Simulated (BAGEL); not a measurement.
**One shape, several levels: doublet C2H6S+**

Aim: a comparison of 4 runs (UHF/STO-3G, ROHF/6-31G*, ROHF/cc-pVDZ, UHF/cc-pVDZ) of doublet C2H6S+. 

The results are computed with BAGEL 1.2.2.

**Experimental background.**

Ionisation of the gas-phase molecule gives a first ionisation potential of 8.685 ± 0.005 eV in one reference work [1] and 8.70 eV in another [2]. For electron attachment, a compiled electron affinity of −3.30 eV [2] places the anion above the neutral molecule.

Dipole measurements are represented by two compiled moments, 1.554 D [3] and 1.50 D [4]. The lower one is an older value, and later measurements support the higher.

Structural work gives a C–S–C angle of 99.0° [6], as quoted in a reference work on molecular geometry.

Proton NMR places the methyl resonance at 2.1 ppm [7], also a compiled value. Tabled shifts of this kind are normally measured in solution, so it should be compared with a calculation for the isolated molecule only with care.

Thermochemistry gives a standard enthalpy of formation of −37.24 kJ/mol for the gas [5]. To compare it with a static calculation by way of the atomisation energy, the molecule's zero-point energy has to be included; this lowers the atomisation energy by roughly 2 eV.

Gas-phase protonation at sulfur gives a proton affinity of 839.7 kJ/mol, compiled from work of 1980 [8]. This rests on an old scale, and the modern evaluated value is about 9 kJ/mol lower. Zero-point motion of the added proton also puts the proton affinity below the static protonation energy, by roughly 25 kJ/mol.

All these values are taken from reference works.

Sources

[1] a printed reference work, on ionization potentials of molecular species
[2] a printed reference work, on absolute electronegativity and hardness of atoms and ligands
[3] a printed reference work, on physical properties of adsorbate gases and vapors
[4] a printed reference work, on electric dipole moments of carbon-containing molecules
[5] a printed reference work, on thermodynamic data of sulfur compounds
[6] a printed reference work, on molecular geometry and bond angles from electron pair domains
[7] a printed reference work, on proton NMR shifts, units and azeotrope tables
[8] a printed reference work, on basicity and complexation of saturated heterocycles

The runs below aren't set against these values.

### 1 Starting point

C2H6S+: 9 atoms, total charge +1, spin state doublet. SMILES of the parent species: `CSC`. The coordinates come from a PBE0-D4/def2-TZVP relaxation. That shape belongs to the parent species and isn't relaxed for this state.

Bond lengths: C1–S2 1.795 Å, S2–C3 1.795 Å, C1–H4 1.092 Å, C1–H5 1.090 Å, C1–H6 1.092 Å, C3–H7 1.092 Å, C3–H8 1.090 Å, C3–H9 1.092 Å. Some angles: C1–S2–C3 99.4°, S2–C1–H4 111.2°, S2–C1–H5 107.2°, S2–C1–H6 111.2°, S2–C3–H7 111.2°, S2–C3–H8 107.2°, S2–C3–H9 111.2°, H4–C1–H5 108.7°, H4–C1–H6 109.7°, H5–C1–H6 108.7°.

### 2 The energy at UHF/STO-3G (density fitting with qzvpp-jkfit) (run 1)

File input.json:

```json
{ "bagel": [

{
  "title": "molecule",
  "basis": "sto-3g",
  "df_basis": "qzvpp-jkfit",
  "angstrom": true,
  "geometry": [
    { "atom": "C", "xyz": [   -0.474900,    1.046900,   -0.732500 ] },
    { "atom": "S", "xyz": [    0.826500,   -0.185400,   -0.836000 ] },
    { "atom": "C", "xyz": [    0.522600,   -1.063400,    0.700100 ] },
    { "atom": "H", "xyz": [   -1.461300,    0.579200,   -0.706700 ] },
    { "atom": "H", "xyz": [   -0.404700,    1.666000,   -1.627400 ] },
    { "atom": "H", "xyz": [   -0.347400,    1.684100,    0.145100 ] },
    { "atom": "H", "xyz": [   -0.474300,   -1.508800,    0.710500 ] },
    { "atom": "H", "xyz": [    1.262800,   -1.861300,    0.767400 ] },
    { "atom": "H", "xyz": [    0.639300,   -0.403800,    1.562500 ] }
  ]
},
{ "title": "uhf", "charge": 1, "nopen": 1 },
{ "title": "print", "file": "orbitals.molden", "orbitals": true }

]}
```

Launch:

```sh
$ BAGEL_NUM_THREADS=1 BAGEL input.json > input.out
```

The program printed:

```text
* using 1 threads per process

  ===============================================================
  ===============================================================

  *** Geometry ***

  { "atom" : "C", "xyz" : [     -0.897431,      1.978354,     -1.384224 ] },
  { "atom" : "S", "xyz" : [      1.561859,     -0.350355,     -1.579811 ] },
  { "atom" : "C", "xyz" : [      0.987571,     -2.009535,      1.322997 ] },
[... 5 lines of this table left out ...]
  { "atom" : "H", "xyz" : [      1.208102,     -0.763071,      2.952697 ] },

  Number of auxiliary basis functions:      386

  Since a DF basis is specified, we compute 2- and 3-index integrals:
    o Being stored without compression. Storage requirement is 0.002 GB

  Number of basis functions:       25
  Number of electrons      :       34

    * METHOD: MOLECULE                             0.11

  *** Open-shell HF ***

  === Nuclear Repulsion ===
   111.3970658976

      * DIIS with orbital gradients will be used.

  === UHF iteration (sto-3g) ===
      0       -471.23670544          0.02513775           0.02
      1       -471.27857305          0.00681569           0.02
      2       -471.28214490          0.00215396           0.02
[... 9 lines of this table left out ...]
     12       -471.28294592          0.00000001           0.02
    * SCF iteration converged.

    * S^2 (UHF) is 0.7590

    * Permanent dipole moment:
           (    0.121246,    -0.026774,    -0.123842) a.u.

    * METHOD: UHF                                  0.32

    * METHOD: PRINT                                0.00

  ===============================================================
```

Run time: 0.56 s. Hardware: 1 thread of Arm Neoverse V1, shared host.

### 3 A single-point energy at ROHF/6-31G(d) (density fitting with qzvpp-jkfit, spherical functions) (run 2)

File input.json:

```json
{ "bagel" : [

{
  "title" : "molecule",
  "basis" : "6-31gs.json",
  "df_basis" : "qzvpp-jkfit",
  "angstrom" : true,
  "geometry" : [
    { "atom" : "C", "xyz" : [   -0.474900,    1.046900,   -0.732500 ] },
    { "atom" : "S", "xyz" : [    0.826500,   -0.185400,   -0.836000 ] },
    { "atom" : "C", "xyz" : [    0.522600,   -1.063400,    0.700100 ] },
    { "atom" : "H", "xyz" : [   -1.461300,    0.579200,   -0.706700 ] },
    { "atom" : "H", "xyz" : [   -0.404700,    1.666000,   -1.627400 ] },
    { "atom" : "H", "xyz" : [   -0.347400,    1.684100,    0.145100 ] },
    { "atom" : "H", "xyz" : [   -0.474300,   -1.508800,    0.710500 ] },
    { "atom" : "H", "xyz" : [    1.262800,   -1.861300,    0.767400 ] },
    { "atom" : "H", "xyz" : [    0.639300,   -0.403800,    1.562500 ] }
  ]
},
{
  "title" : "rohf",
  "charge" : 1,
  "nopen" : 1
},
{
  "title" : "print",
  "file" : "orbitals.molden",
  "orbitals" : true
}

]}
```

The basis set 6-31G* is read from a file made from the Basis Set Exchange's data (not shown).

Launch:

```sh
$ BAGEL_NUM_THREADS=1 BAGEL input.json > input.out
```

The program printed:

```text
* using 1 threads per process

  ===============================================================
  ===============================================================

  *** Geometry ***

  { "atom" : "C", "xyz" : [     -0.897431,      1.978354,     -1.384224 ] },
  { "atom" : "S", "xyz" : [      1.561859,     -0.350355,     -1.579811 ] },
  { "atom" : "C", "xyz" : [      0.987571,     -2.009535,      1.322997 ] },
[... 5 lines of this table left out ...]
  { "atom" : "H", "xyz" : [      1.208102,     -0.763071,      2.952697 ] },

  Number of auxiliary basis functions:      386

  Since a DF basis is specified, we compute 2- and 3-index integrals:
    o Being stored without compression. Storage requirement is 0.010 GB

  Number of basis functions:       58
  Number of electrons      :       34

    * METHOD: MOLECULE                             0.14

  *** Open-shell HF ***

  === Nuclear Repulsion ===
   111.3970658976

      * DIIS with orbital gradients will be used.

  === ROHF iteration (6-31gs.json) ===
      0       -476.35380241          0.02946716           0.06
      1       -476.43266193          0.01015334           0.06
      2       -476.44282345          0.00403072           0.05
[... 8 lines of this table left out ...]
     11       -476.44532632          0.00000001           0.06
    * SCF iteration converged.

    * S^2 (ROHF) is 0.7500

    * Permanent dipole moment:
           (    0.229476,    -0.050641,    -0.234378) a.u.

    * METHOD: ROHF                                 0.77

    * METHOD: PRINT                                0.01

  ===============================================================
```

It took 1.1 s on 1 thread of Arm Neoverse V1, shared host.

Run 3 isn't shown in full; the table further down has it.

### 4 A single-point energy at UHF/cc-pVDZ (density fitting with qzvpp-jkfit) (run 4)

File input.json:

```json
{ "bagel" : [

{
  "title" : "molecule",
  "basis" : "cc-pvdz.json",
  "df_basis" : "qzvpp-jkfit",
  "angstrom" : true,
  "geometry" : [
    { "atom" : "C", "xyz" : [      -0.474900,       1.046900,      -0.732500 ] },
    { "atom" : "S", "xyz" : [       0.826500,      -0.185400,      -0.836000 ] },
    { "atom" : "C", "xyz" : [       0.522600,      -1.063400,       0.700100 ] },
    { "atom" : "H", "xyz" : [      -1.461300,       0.579200,      -0.706700 ] },
    { "atom" : "H", "xyz" : [      -0.404700,       1.666000,      -1.627400 ] },
    { "atom" : "H", "xyz" : [      -0.347400,       1.684100,       0.145100 ] },
    { "atom" : "H", "xyz" : [      -0.474300,      -1.508800,       0.710500 ] },
    { "atom" : "H", "xyz" : [       1.262800,      -1.861300,       0.767400 ] },
    { "atom" : "H", "xyz" : [       0.639300,      -0.403800,       1.562500 ] }
  ]
},

{ "title" : "uhf", "charge" : 1, "nopen" : 1 },

{ "title" : "print", "file" : "orbitals.molden", "orbitals" : true }

]}
```

The basis set cc-pVDZ is read from a file made from the Basis Set Exchange's data (not shown).

Launch:

```sh
$ BAGEL_NUM_THREADS=1 BAGEL input.json > input.out
```

The program printed:

```text
* using 1 threads per process

  ===============================================================
  ===============================================================

  *** Geometry ***

  { "atom" : "C", "xyz" : [     -0.897431,      1.978354,     -1.384224 ] },
  { "atom" : "S", "xyz" : [      1.561859,     -0.350355,     -1.579811 ] },
  { "atom" : "C", "xyz" : [      0.987571,     -2.009535,      1.322997 ] },
[... 5 lines of this table left out ...]
  { "atom" : "H", "xyz" : [      1.208102,     -0.763071,      2.952697 ] },

  Number of auxiliary basis functions:      386

  Since a DF basis is specified, we compute 2- and 3-index integrals:
    o Being stored without compression. Storage requirement is 0.018 GB

  Number of basis functions:       76
  Number of electrons      :       34

    * METHOD: MOLECULE                             0.16

  *** Open-shell HF ***

  === Nuclear Repulsion ===
   111.3970658976

      * DIIS with orbital gradients will be used.

  === UHF iteration (cc-pvdz.json) ===
      0       -476.33216486          0.02900850           0.08
      1       -476.45265969          0.01206575           0.08
      2       -476.47213805          0.00540884           0.08
[... 11 lines of this table left out ...]
     14       -476.47720820          0.00000001           0.08
    * SCF iteration converged.

    * S^2 (UHF) is 0.7633

    * Permanent dipole moment:
           (    0.254984,    -0.056273,    -0.260430) a.u.

    * METHOD: UHF                                  1.35

    * METHOD: PRINT                                0.02

  ===============================================================
```

Wall time 1.6 s (1 thread of Arm Neoverse V1, shared host).

### 5 The series

| run | level | energy (Eh) | ⟨S²⟩ | wall time |
| --- | --- | --- | --- | --- |
| 1 | UHF/STO-3G (density fitting with qzvpp-jkfit) | -471.282946 | 0.759 | 0.56 s |
| 2 | ROHF/6-31G* (density fitting with qzvpp-jkfit, spherical functions) | -476.445326 | 0.750 | 1.1 s |
| 3 | ROHF/cc-pVDZ (density fitting with qzvpp-jkfit) | -476.472112 | 0.750 | 1.4 s |
| 4 | UHF/cc-pVDZ (density fitting with qzvpp-jkfit) | -476.477208 | 0.763 | 1.6 s |

### 6 Results

```
           quantity          value
run 4: total energy  -476.47721 Eh
        run 4: ⟨S²⟩          0.763
```

**Reading.** In run 1 the basis is minimal, so the values are rough. All runs together took 4.7 s, the longest 1.6 s.
